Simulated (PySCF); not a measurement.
**Na2 (SMILES [Na][Na]) at B3LYP/6-31G(d) (spherical functions)**

Aim: the vertical electron affinity of Na2 at B3LYP/6-31G* (spherical functions), from 2 runs. Input form: a Python script.

Program for the calculation: PySCF 2.14.0.

6 further runs of the same task are left out: 6 set aside as unsound or not needed. Runs told in other sessions of the task aren't counted.

**Experimental background.**

The values below are for gas-phase disodium and come from reference works.

The adiabatic ionisation energy from ZEKE spectroscopy is 39477.9 ± 1 cm⁻¹ [1]. First ionisation energies of 4.894 ± 0.003 eV [3] and 472 kJ/mol [2] agree with it within their precision. The ZEKE value connects the lowest vibrational levels of molecule and ion. Because the ion has the softer bond, it lies roughly 20 cm⁻¹ below the difference between the two potential minima. A vertical ionisation energy, computed at the neutral geometry, is a different quantity and comes out higher, since the bond lengthens markedly on ionisation.

The equilibrium bond length is 3.0789 Å from UV spectroscopy [6], and another compilation gives 3.08 Å [4]. An old compilation from 1935 has 3.07 Å, from band spectra [5]. These distances refer to the minimum of the potential curve and can be compared directly with an optimised geometry.

The harmonic stretching constant is given as 159.1 cm⁻¹ [4] and, in a 1950 compilation, as 159.23 cm⁻¹ [8]. Both compare with a computed harmonic frequency, not with the observed fundamental.

The spectroscopic dissociation energy from the ground vibrational level, D₀, is 5943 cm⁻¹ [7]. A calculated well depth should exceed it by the zero-point energy, about 80 cm⁻¹. A value of 0.731 eV [4] is lower than this D₀ by about 0.006 eV. The compiled 75 kJ/mol [2] is doubtful as a benchmark, being higher than even the well depth implied by the spectroscopic value.

The average ground-state polarizability is listed as 30 × 10⁻²⁴ cm³ [9]. This is an old value and too low; the usual one is near 40 × 10⁻²⁴ cm³.

Sources

[1] a printed reference work, on ZEKE spectroscopy and molecular ionization potentials
[2] a printed reference work, on bond dissociation and ionization energies of small molecules
[3] a printed reference work, on ionisation energies of gas-phase atoms and small molecules
[4] a printed reference work, on atomic polarizabilities and spectroscopic constants of diatomic molecules
[5] a printed reference work, on interatomic potentials and constants of diatomic molecules
[6] a printed reference work, on gas-phase molecular structures of inorganic molecules
[7] a printed reference work, on spectroscopic constants of ground-state diatomic molecules
[8] a printed reference work, on vibrational spectra and constants of diatomic molecules
[9] a printed reference work, on average electric dipole polarizabilities of molecules

The runs below aren't set against these values.

## 1. The molecule

The species is Na2 (2 atoms), meant as a singlet with charge 0. As SMILES, `[Na][Na]`. The shape comes from GFN2-xTB, which is rough for such elements, and wasn't checked as a minimum.

Bond lengths: Na1–Na2 2.737 Å.

## 2. The energy at B3LYP/6-31G(d) (spherical functions)

Input file start.xyz:

```xyz
2
Na2
Na     0.000000     0.000000     0.000000
Na     0.000000     0.000000     2.736820
```

Input file input.py:

```python
from pyscf import gto, dft

molecule = gto.M(
    atom='start.xyz',
    spin=0,
    max_memory=1860,
    charge=0,
    basis='6-31g*',
    verbose=3,
)

mf = dft.RKS(molecule)
mf.xc = 'b3lyp'
mf.grids.level = 5
mf.conv_tol = 1e-10
mf.kernel()
if not mf.converged:
    mf = mf.newton().run(mf.mo_coeff, mf.mo_occ)

energy = mf.e_tot
print(f'total energy: {energy:.8f} hartree')
```

Command:

```console
OMP_NUM_THREADS=1 python input.py
```

Output:

```text
converged SCF energy = -324.584723135941
total energy: -324.58472314 hartree
```

Run time: 1.2 s. Hardware: 1 thread of AMD EPYC 9R45 (Zen 5), shared host; peak memory 0.21 GiB.

## 3. The doublet anion, same level

Input file input.xyz:

```xyz
2
Na2
Na     0.000000     0.000000     0.000000
Na     0.000000     0.000000     2.736820
```

Input file run.py:

```python
from pyscf import gto, dft

mol = gto.Mole()
mol.atom = 'input.xyz'
mol.max_memory = 1860
mol.charge = -1
mol.basis = '6-31g*'
mol.spin = 1
mol.verbose = 3
mol.build()

mf = dft.UKS(mol)
mf.xc = 'b3lyp'
mf.conv_tol = 1e-10
mf.grids.level = 5
mf.kernel()
if not mf.converged:
    mf = mf.newton().run(mf.mo_coeff, mf.mo_occ)

energy = mf.e_tot
print('E(%s) = %.9f' % ('B3LYP', energy))
```

Command:

```console
OMP_NUM_THREADS=1 python run.py
```

Output:

```text
WARN: HOMO -0.0669557644725697 >= LUMO -0.0669557644725701

converged SCF energy = -324.593364205748  <S^2> = 0.77587394  2S+1 = 2.0257087
E(B3LYP) = -324.593364206
```

Wall time 2 s (1 thread of AMD EPYC 9R45 (Zen 5), shared host); peak memory 0.22 GiB.

## 4. Outcome

Level: B3LYP/6-31G* (spherical functions).

| quantity | value |
| --- | --- |
| singlet Na2: total energy | -324.58472 Eh |
| singlet Na2: dipole moment | 0.00 D |
| singlet Na2: HOMO energy | -3.66 eV |
| singlet Na2: LUMO energy | -1.41 eV |
| singlet Na2: HOMO–LUMO gap | 2.26 eV |
| doublet anion: total energy | -324.59336 Eh |
| doublet anion: HOMO energy (highest over α and β) | 0.96 eV |
| doublet anion: LUMO energy (lowest over α and β) | 2.10 eV |
| doublet anion: ⟨S²⟩ | 0.776 |
| vertical electron affinity (to the doublet anion) | 0.235 eV |

At fixed nuclei the extra electron is bound by 0.24 eV (5.4 kcal/mol). The basis has no diffuse functions, so the error can be as large as this value. The HOMO (doublet anion) lies at positive energy, 0.96 eV, from the functional's self-interaction, a short basis or an electron that isn't bound; only total energies against the neutral tell.
